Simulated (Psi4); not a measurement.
# PH (SMILES [PH]): UCAM-B3LYP/3-21G (sweep point 2)

Aim: the energy change on altering one bond length of PH at UCAM-B3LYP/3-21G (sweep point 2), from 2 runs. Input form: a Python script.

Program for the calculation: Psi4 1.11.

**What is known from experiment.**

The values here are for the free PH radical in the gas phase and its deuterated form PD, all taken from reference works. For the X ³Σ⁻ ground state, an equilibrium P–H bond length of 1.422 Å is tabulated [2]. Rotational analysis of the emission bands of ³¹P²H gives r₀ = 1.429 Å in the same state and 1.461 Å in the excited A ³Π state [3], so the bond lengthens by 0.032 Å on excitation. The r₀ values are effective lengths for the lowest vibrational level and include zero-point motion, which makes them longer than the equilibrium length by roughly 0.01 Å.

The rotational constants B₀, from the electronic emission spectrum, are 8.412 cm⁻¹ (X ³Σ⁻) and 8.025 cm⁻¹ (A ³Π) for ³¹P¹H, and 4.363 and 4.175 cm⁻¹ for the same two states of ³¹P²H [3]. Deuteration nearly halves B₀ because it almost doubles the reduced mass, while the drop from X to A in both isotopologues reflects the longer bond of the excited state. These constants also refer to the lowest vibrational level, and so lie slightly below the equilibrium constants.

The harmonic frequency ωₑ of the ground state is tabulated as 2380 cm⁻¹ [2], but this is an old value, and later measurements give about 2365 cm⁻¹. The electron affinity of the neutral radical is 1.03 eV [1].

Sources

[1] a printed reference work, on molecular dipole moments, polarizabilities and electron affinities
[2] a printed reference work, on ab initio calculations of small molecule properties
[3] a printed reference work, on spectroscopic constants of diatomic molecules

The runs below aren't set against these values.

**1. The structure to begin with**

The species is PH (2 atoms), meant as a triplet with charge 0. As SMILES, `[PH]`. Geometry: relaxed at GFN2-xTB.

Bond lengths: P1–H2 1.399 Å.

**2. A single-point energy at UCAM-B3LYP/3-21G (sweep point 2)**

File hp.py:

```python
import psi4

psi4.set_memory('1600 MB')
psi4.set_num_threads(1)
psi4.set_output_file('output.dat', False)

m = psi4.geometry("""
0 3
P      0.000000     0.000000     0.000000
H      0.000000     0.000000     1.399070
units angstrom
symmetry c1
""")

psi4.set_options({
    'reference': 'uks',
    'puream': True,
    'scf_type': 'pk',
    'dft_radial_points': 99,
    'dft_spherical_points': 590,
    'maxiter': 150,
})

energy_value = psi4.energy("cam-b3lyp/3-21G")
print(f'cam-b3lyp/3-21G energy: {energy_value:.10f} Eh')
```

The run is started by

```console
$ python hp.py
```

output.dat:

```text
[...]
  Running in c1 symmetry.
[...]
  Nuclear repulsion =    5.673524669995068
[...]
  Multiplicity = 3
[...]
  Nalpha       = 9
  Nbeta        = 7
[...]
    Number of basis functions: 15
[...]
   @UKS iter   1:  -340.12557451503613   -4.15578e-01   7.86758e-03 ADIIS/DIIS
[...]
   @UKS iter   7:  -340.13607407563580   -2.40771e-08   6.46331e-07 DIIS
[...]
   @S^2 Observed:                2.002699710E+00
[...]
    Orbital Energies [Eh]
    ---------------------
    Alpha Occupied:
       1A    -76.611503     2A     -6.597339     3A     -4.763936
       4A     -4.763936     5A     -4.757371     6A     -0.713982
       7A     -0.405766     8A     -0.314405     9A     -0.314405
    Alpha Virtual:
      10A      0.120512    11A      0.415338    12A      0.484962
      13A      0.484962    14A      0.487605    15A      1.051350
    Beta Occupied:
       1A    -76.602934     2A     -6.587873     3A     -4.751711
[...]
  @UKS Final Energy:  -340.13607407563580
   => Energetics <=
    Nuclear Repulsion Energy =              5.6735246699950679
    One-Electron Energy =                -481.5521350707948045
    Two-Electron Energy =                 153.6340690500859125
    DFT Exchange-Correlation Energy =     -17.8915327249219409
    Empirical Dispersion Energy =           0.0000000000000000
    VV10 Nonlocal Energy =                  0.0000000000000000
    Total Energy =                       -340.1360740756357472
[...]
 Multipole Moments:
 ------------------------------------------------------------------------------------
     Multipole            Electronic (a.u.)      Nuclear  (a.u.)        Total (a.u.)
 ------------------------------------------------------------------------------------
 L = 1.  Multiply by 2.5417464519 to convert [e a0] to [Debye]
 Dipole X            :          0.0000000            0.0000000            0.0000000
 Dipole Y            :          0.0000000            0.0000000            0.0000000
 Dipole Z            :         -0.9492764            1.3108184            0.3615419
 Magnitude           :                                                    0.3615419
[...]
```

Standard output:

```text
cam-b3lyp/3-21G energy: -340.1360740756 Eh
```

Run time: 1.7 s. Hardware: 1 thread of AMD EPYC 9R45 (Zen 5), shared host; peak memory 0.24 GiB.

**3. The distorted shape**

File job.py:

```python
import psi4

psi4.set_memory('1600 MB')
psi4.set_num_threads(1)
psi4.set_output_file('psi4.out', False)

mol = psi4.geometry("""
0 3
P      0.000000     0.000000    -0.279830
H      0.000000     0.000000     1.399070
symmetry c1
""")

options = {'basis': '3-21G', 'reference': 'uks', 'puream': True, 'scf_type': 'pk', 'dft_radial_points': 99, 'dft_spherical_points': 590, 'maxiter': 150}
psi4.set_options(options)

E = psi4.energy('cam-b3lyp')
print('E =', round(E, 9))
```

The run is started by

```console
$ python job.py
```

psi4.out:

```text
[...]
  Running in c1 symmetry.
[...]
  Nuclear repulsion =    4.727892167520400
[...]
  Multiplicity = 3
[...]
  Nalpha       = 9
  Nbeta        = 7
[...]
    Number of basis functions: 15
[...]
   @UKS iter   1:  -340.11319329941364   -5.05866e-01   8.00092e-03 ADIIS/DIIS
[...]
   @UKS iter   7:  -340.12575482504786   -1.29381e-07   9.24400e-07 DIIS
[...]
   @S^2 Observed:                2.006465280E+00
[...]
    Orbital Energies [Eh]
    ---------------------
    Alpha Occupied:
       1A    -76.629571     2A     -6.610432     3A     -4.777132
       4A     -4.777132     5A     -4.771669     6A     -0.686940
       7A     -0.387192     8A     -0.317360     9A     -0.317360
    Alpha Virtual:
      10A      0.050383    11A      0.441292    12A      0.481019
      13A      0.481019    14A      0.509262    15A      1.026083
    Beta Occupied:
       1A    -76.620803     2A     -6.600783     3A     -4.765366
[...]
  @UKS Final Energy:  -340.12575482504786
   => Energetics <=
    Nuclear Repulsion Energy =              4.7278921675204000
    One-Electron Energy =                -479.6141395955689291
    Two-Electron Energy =                 152.6037659016659518
    DFT Exchange-Correlation Energy =     -17.8432732986652312
    Empirical Dispersion Energy =           0.0000000000000000
    VV10 Nonlocal Energy =                  0.0000000000000000
    Total Energy =                       -340.1257548250478067
[...]
 Multipole Moments:
 ------------------------------------------------------------------------------------
     Multipole            Electronic (a.u.)      Nuclear  (a.u.)        Total (a.u.)
 ------------------------------------------------------------------------------------
 L = 1.  Multiply by 2.5417464519 to convert [e a0] to [Debye]
 Dipole X            :          0.0000000            0.0000000            0.0000000
 Dipole Y            :          0.0000000            0.0000000            0.0000000
 Dipole Z            :         -1.4086182            1.5729971            0.1643789
 Magnitude           :                                                    0.1643789
[...]
```

The script printed:

```text
E = -340.125754825
```

Wall time 1.7 s (1 thread of AMD EPYC 9R45 (Zen 5), shared host); peak memory 0.24 GiB.

**4. Results**

At UCAM-B3LYP/3-21G (sweep point 2):

| quantity | value |
| --- | --- |
| first shape: total energy | -340.13607 Eh |
| first shape: dipole moment | 0.92 D |
| first shape: HOMO energy (highest over α and β) | -8.56 eV |
| first shape: LUMO energy (lowest over α and β) | -1.76 eV |
| first shape: ⟨S²⟩ | 2.003 |
| distorted shape: total energy | -340.12575 Eh |
| distorted shape: dipole moment | 0.42 D |
| distorted shape: HOMO energy (highest over α and β) | -8.64 eV |
| distorted shape: LUMO energy (lowest over α and β) | -1.82 eV |
| distorted shape: ⟨S²⟩ | 2.006 |
| energy change with the P1–H2 bond stretched from 1.399 to 1.679 Å | 0.281 eV |

What this shows: With the P1–H2 bond stretched from 1.399 to 1.679 Å the energy rises by 0.28 eV (27.1 kJ/mol). The first shape isn't relaxed at this level, so the change isn't measured from a minimum.
